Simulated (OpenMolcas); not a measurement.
# B2 (SMILES B#B): a chain of runs, part 2 of 2

OpenMolcas 26.06.

## 5. A single-point energy at CASPT2[IPEA 0](8,8)/pcseg-0 (run 4)

The input, step4.input:

```
>>> EXPORT MOLCAS_PRINT=2

&gateway
 baslib=$CurrDir
 coord
 2
 angstrom
 B        0.000000       0.000000      -0.702580
 B        0.000000       0.000000       1.405120
 basis=pcseg-0
 group=NoSym

&seward

&rasscf
 fileorb=$CurrDir/step2.RasOrb
 spin=3
 nactel=8 0 0
 inactive=1
 ras2=8
 orblisting=Nothing

&caspt2
 ipea=0
 imaginary=0.1
 frozen=2
```

Launch:

```bash
$ export MOLCAS_MEM=1860
$ pymolcas step4.input > step4.log
```

Output:

```text
--- Start Module: gateway ---

                                              &GATEWAY

                       available to each process: 1.9 GB of memory, 1 thread

 Basis Set     1 Label: B.PCSEG-0
 Basis set is read from library:.
 basistype.tbl is not found

++    Symmetry information:
      ---------------------

                    Character Table for C1

                             E
                    a        1  x, y, xy, Rz, z, xz, Ry, yz, Rx, I
--

++    Basis set information:
      ----------------------

      Basis set label: B.PCSEG-0.........

      Electronic valence basis set:
      ------------------
      Associated Effective Charge   5.000000 au
      Associated Actual Charge      5.000000 au
      Nuclear Model: Point charge

      Shell  nPrim  nBasis  Cartesian Spherical Contaminant
         s       6       3        X
         p       3       2        X
--

++    Molecular structure info:
      -------------------------

                    ************************************************
                    **** Cartesian Coordinates / bohr, angstrom ****
[... 56 lines left out ...]
      Nuclear repulsion energy =    6.27671408
[... 78 lines left out ...]
      Convergence after  6 iterations
[... 10 lines left out ...]
      printout of CI-coefficients larger than  0.05 for root  1
[... 1 line left out ...]
      conf/sym  11111111     Coeff  Weight
[... 10 lines left out ...]
      *                                                    Final results                                                     *
[... 6 lines left out ...]
      RASSCF energy for state  1                    -49.02393925
[... 12 lines left out ...]
::    RASSCF root number  1 Total energy:    -49.02393925
[... 29 lines left out ...]
      Dipole Moment (debye):
[... 10 lines left out ...]

      Mulliken spin population analysis for root number:  1
      ---------------------------------------------------

++    Molecular charges:
      ------------------

      Mulliken spin population per centre
      ---------------------------

                B1      B2
      Total    1.0000  1.0000

      Total electronic spin=    2.000000
--

      Average orbitals are written to the RASORB file
      Natural orbitals for root   1 are written to the RASORB.1 file
      Spin density orbitals for root   1 are written to the SPDORB.1 file

--- Stop Module: rasscf /rc=_RC_ALL_IS_WELL_ ---

--- Start Module: caspt2 ---

                                              &CASPT2

                       available to each process: 1.9 GB of memory, 1 thread

 ###############################################################################
 ###    WARNING: User changed nr of frozen orbitals.                         ###
 ###############################################################################
 ###    ERROR: Too many frozen orbitals!                                     ###
 ###############################################################################
--- Stop Module: caspt2 /rc=_RC_INPUT_ERROR_ ---

.####################.
.# User input error #.
.####################.

    Timing: Wall=1.51 User=1.17 System=0.32
```

Run time: 1.7 s. Hardware: 1 thread of Arm Neoverse V2, shared host; peak memory 0.36 GiB.

The program broke off before the end.

## 6. The energy at SC-NEVPT2(8,8)/pcseg-0 (run 5)

The input, step5.inp:

```
* B2 NEVPT2

&GATEWAY
 BasLib=$CurrDir
 Coord
 2
 angstrom
 B        0.000000       0.000000      -0.702580
 B        0.000000       0.000000       1.405120
 Basis=pcseg-0
 Group=NoSym

&SEWARD

&RASSCF
 FileOrb=$CurrDir/step2.RasOrb
 Spin=3
 Nactel=8 0 0
 Inactive=1
 Ras2=8
 OrbListing=Nothing

&CASPT2
 SC-NEVPT2
 Frozen=2
```

Launch:

```bash
$ export MOLCAS_MEM=1860
$ pymolcas step5.inp > step5.log
```

Output:

```text
--- Start Module: gateway ---

                                              &GATEWAY

                       available to each process: 1.9 GB of memory, 1 thread

 Basis Set     1 Label: B.PCSEG-0
 Basis set is read from library:.
 basistype.tbl is not found

++    Symmetry information:
      ---------------------

                    Character Table for C1

                             E
                    a        1  x, y, xy, Rz, z, xz, Ry, yz, Rx, I
--

++    Basis set information:
      ----------------------

      Basis set label: B.PCSEG-0.........

      Electronic valence basis set:
      ------------------
      Associated Effective Charge   5.000000 au
      Associated Actual Charge      5.000000 au
      Nuclear Model: Point charge

      Shell  nPrim  nBasis  Cartesian Spherical Contaminant
         s       6       3        X
         p       3       2        X
--

++    Molecular structure info:
      -------------------------

                    ************************************************
                    **** Cartesian Coordinates / bohr, angstrom ****
[... 56 lines left out ...]
      Nuclear repulsion energy =    6.27671408
[... 78 lines left out ...]
      Convergence after  6 iterations
[... 10 lines left out ...]
      printout of CI-coefficients larger than  0.05 for root  1
[... 1 line left out ...]
      conf/sym  11111111     Coeff  Weight
[... 10 lines left out ...]
      *                                                    Final results                                                     *
[... 6 lines left out ...]
      RASSCF energy for state  1                    -49.02393925
[... 12 lines left out ...]
::    RASSCF root number  1 Total energy:    -49.02393925
[... 29 lines left out ...]
      Dipole Moment (debye):
[... 10 lines left out ...]

      Mulliken spin population analysis for root number:  1
      ---------------------------------------------------

++    Molecular charges:
      ------------------

      Mulliken spin population per centre
      ---------------------------

                B1      B2
      Total    1.0000  1.0000

      Total electronic spin=    2.000000
--

      Average orbitals are written to the RASORB file
      Natural orbitals for root   1 are written to the RASORB.1 file
      Spin density orbitals for root   1 are written to the SPDORB.1 file

--- Stop Module: rasscf /rc=_RC_ALL_IS_WELL_ ---

--- Start Module: caspt2 ---

                                              &CASPT2

                       available to each process: 1.9 GB of memory, 1 thread

 ###############################################################################
 ###    WARNING: User changed nr of frozen orbitals.                         ###
 ###############################################################################
 ###    ERROR: Too many frozen orbitals!                                     ###
 ###############################################################################
--- Stop Module: caspt2 /rc=_RC_INPUT_ERROR_ ---

.####################.
.# User input error #.
.####################.

    Timing: Wall=1.50 User=1.18 System=0.30
```

Run time: 1.7 s. Hardware: 1 thread of Arm Neoverse V2, shared host; peak memory 0.37 GiB.

The program broke off before the end.

## 7. The energy at PC-NEVPT2(8,8)/pcseg-0 (run 6)

The input, step6.input:

```
* B2 NEVPT2
&GATEWAY
BasLib=$CurrDir
Coord
2
angstrom
B        0.000000       0.000000      -0.702580
B        0.000000       0.000000       1.405120
Basis=pcseg-0
Group=NoSym
&SEWARD
&RASSCF
FileOrb=$CurrDir/step2.RasOrb
Spin=3
Nactel=8 0 0
Inactive=1
Ras2=8
OrbListing=Nothing
&CASPT2
PC-NEVPT2
Frozen=2
```

Launch:

```bash
$ export MOLCAS_MEM=1860
$ pymolcas step6.input > step6.log
```

Output:

```text
--- Start Module: gateway ---

                                              &GATEWAY

                       available to each process: 1.9 GB of memory, 1 thread

 Basis Set     1 Label: B.PCSEG-0
 Basis set is read from library:.
 basistype.tbl is not found

++    Symmetry information:
      ---------------------

                    Character Table for C1

                             E
                    a        1  x, y, xy, Rz, z, xz, Ry, yz, Rx, I
--

++    Basis set information:
      ----------------------

      Basis set label: B.PCSEG-0.........

      Electronic valence basis set:
      ------------------
      Associated Effective Charge   5.000000 au
      Associated Actual Charge      5.000000 au
      Nuclear Model: Point charge

      Shell  nPrim  nBasis  Cartesian Spherical Contaminant
         s       6       3        X
         p       3       2        X
--

++    Molecular structure info:
      -------------------------

                    ************************************************
                    **** Cartesian Coordinates / bohr, angstrom ****
[... 56 lines left out ...]
      Nuclear repulsion energy =    6.27671408
[... 78 lines left out ...]
      Convergence after  6 iterations
[... 10 lines left out ...]
      printout of CI-coefficients larger than  0.05 for root  1
[... 1 line left out ...]
      conf/sym  11111111     Coeff  Weight
[... 10 lines left out ...]
      *                                                    Final results                                                     *
[... 6 lines left out ...]
      RASSCF energy for state  1                    -49.02393925
[... 12 lines left out ...]
::    RASSCF root number  1 Total energy:    -49.02393925
[... 29 lines left out ...]
      Dipole Moment (debye):
[... 10 lines left out ...]

      Mulliken spin population analysis for root number:  1
      ---------------------------------------------------

++    Molecular charges:
      ------------------

      Mulliken spin population per centre
      ---------------------------

                B1      B2
      Total    1.0000  1.0000

      Total electronic spin=    2.000000
--

      Average orbitals are written to the RASORB file
      Natural orbitals for root   1 are written to the RASORB.1 file
      Spin density orbitals for root   1 are written to the SPDORB.1 file

--- Stop Module: rasscf /rc=_RC_ALL_IS_WELL_ ---

--- Start Module: caspt2 ---

                                              &CASPT2

                       available to each process: 1.9 GB of memory, 1 thread

 ###############################################################################
 ###    WARNING: User changed nr of frozen orbitals.                         ###
 ###############################################################################
 ###    ERROR: Too many frozen orbitals!                                     ###
 ###############################################################################
--- Stop Module: caspt2 /rc=_RC_INPUT_ERROR_ ---

.####################.
.# User input error #.
.####################.

    Timing: Wall=1.50 User=1.18 System=0.30
```

Run time: 1.7 s. Hardware: 1 thread of Arm Neoverse V2, shared host; peak memory 0.37 GiB.

The job stopped with an error part of the way.

## 8. The energy at MC-PDFT[tPBE](8,8)/pcseg-0 (run 7)

The input, step7.inp:

```
* B2 MC-PDFT

&GATEWAY
  BasLib = $CurrDir
  Coord
  2
  angstrom
  B        0.000000       0.000000      -0.702580
  B        0.000000       0.000000       1.405120
  Basis = pcseg-0
  Group = NoSym

&SEWARD

&RASSCF
  FileOrb = $CurrDir/step2.RasOrb
  Spin = 3
  Nactel = 8 0 0
  Inactive = 1
  Ras2 = 8
  OrbListing = Nothing

&MCPDFT
  KSDFT = T:PBE
```

The basis set pcseg-0 is read from a file made from the Basis Set Exchange's data (not shown).

Launch:

```bash
$ export MOLCAS_MEM=1860
$ pymolcas step7.inp > step7.log
```

Output:

```text
--- Start Module: gateway ---
[...]
--- Stop Module: gateway /rc=_RC_ALL_IS_WELL_ ---
[...]
      Basis functions           18
[...]
--- Start Module: rasscf ---
[...]
      Number of active orbitals                  8
[...]
      Spin quantum number                      1.0
[...]
      Active orbitals                            8
[...]
      Number of CSFs                          2352
[...]
      Number of root(s) required                 1
[...]
      Convergence after  6 iterations
[...]
      printout of CI-coefficients larger than  0.05 for root  1
      energy=     -49.023939
      conf/sym  11111111     Coeff  Weight
            17  2220uu00  -0.90652 0.82179
            22  222000uu  -0.18590 0.03456
            25  22ud0uu0  -0.13745 0.01889
            26  22udu00u  -0.13745 0.01889
            41  2202uu00   0.18098 0.03275
            46  220200uu   0.08199 0.00672
[...]
      Natural orbitals and occupation numbers for root  1
      sym 1:   1.999992   1.960671   1.805975   0.147437   0.939410   0.939410   0.103553   0.103553
      ************************************************************************************************************************
      *                                                    Final results                                                     *
[...]
::    RASSCF root number  1 Total energy:    -49.02393925
[...]
      Total electronic charge=   10.000000
      Total            charge=   -0.000000
[...]
      Dipole Moment (debye):
      Origin of the operator (angstrom)=    0.0000    0.0000    0.3513
                   X= -2.8745E-11               Y= -3.3794E-11               Z= -4.3980E-08           Total=  4.3980E-08
      Quadrupole Moment (debye*angstrom):
[...]
--- Stop Module: rasscf /rc=_RC_ALL_IS_WELL_ ---
--- Start Module: mcpdft ---
[...]
 ###    WARNING: Deprecation warning: KSDF should be replaced                ###
 ###    with FUNC keyword                                                    ###
 ###############################################################################
[...]
::    MCPDFT root number  1 Total energy:    -49.16955888
--- Stop Module: mcpdft /rc=_RC_ALL_IS_WELL_ ---
[...]
```

Run time: 2 s. Hardware: 1 thread of Arm Neoverse V2, shared host; peak memory 0.37 GiB.

## 9. What came out

The summary covers parts 1 to 2.

| quantity | value |
| --- | --- |
| run 1, ROHF/pcseg-0: total energy | -48.95552 Eh |
| run 1, ROHF/pcseg-0: dipole moment | 0.00 D |
| run 2, CASSCF(8,8)/pcseg-0 | no result (a known fault or a wrong state: its values are left out) |
| run 3, CASPT2(8,8)/pcseg-0 | no result (stopped) |
| run 4, CASPT2[IPEA 0](8,8)/pcseg-0 | no result (stopped) |
| run 5, SC-NEVPT2(8,8)/pcseg-0 | no result (stopped) |
| run 6, PC-NEVPT2(8,8)/pcseg-0 | no result (stopped) |
| run 7, MC-PDFT[tPBE](8,8)/pcseg-0 | no result (a known fault or a wrong state: its values are left out) |

4 of the 7 runs did not end normally. 2 of the 7 runs ended normally but are set aside, since settings or state are in doubt.
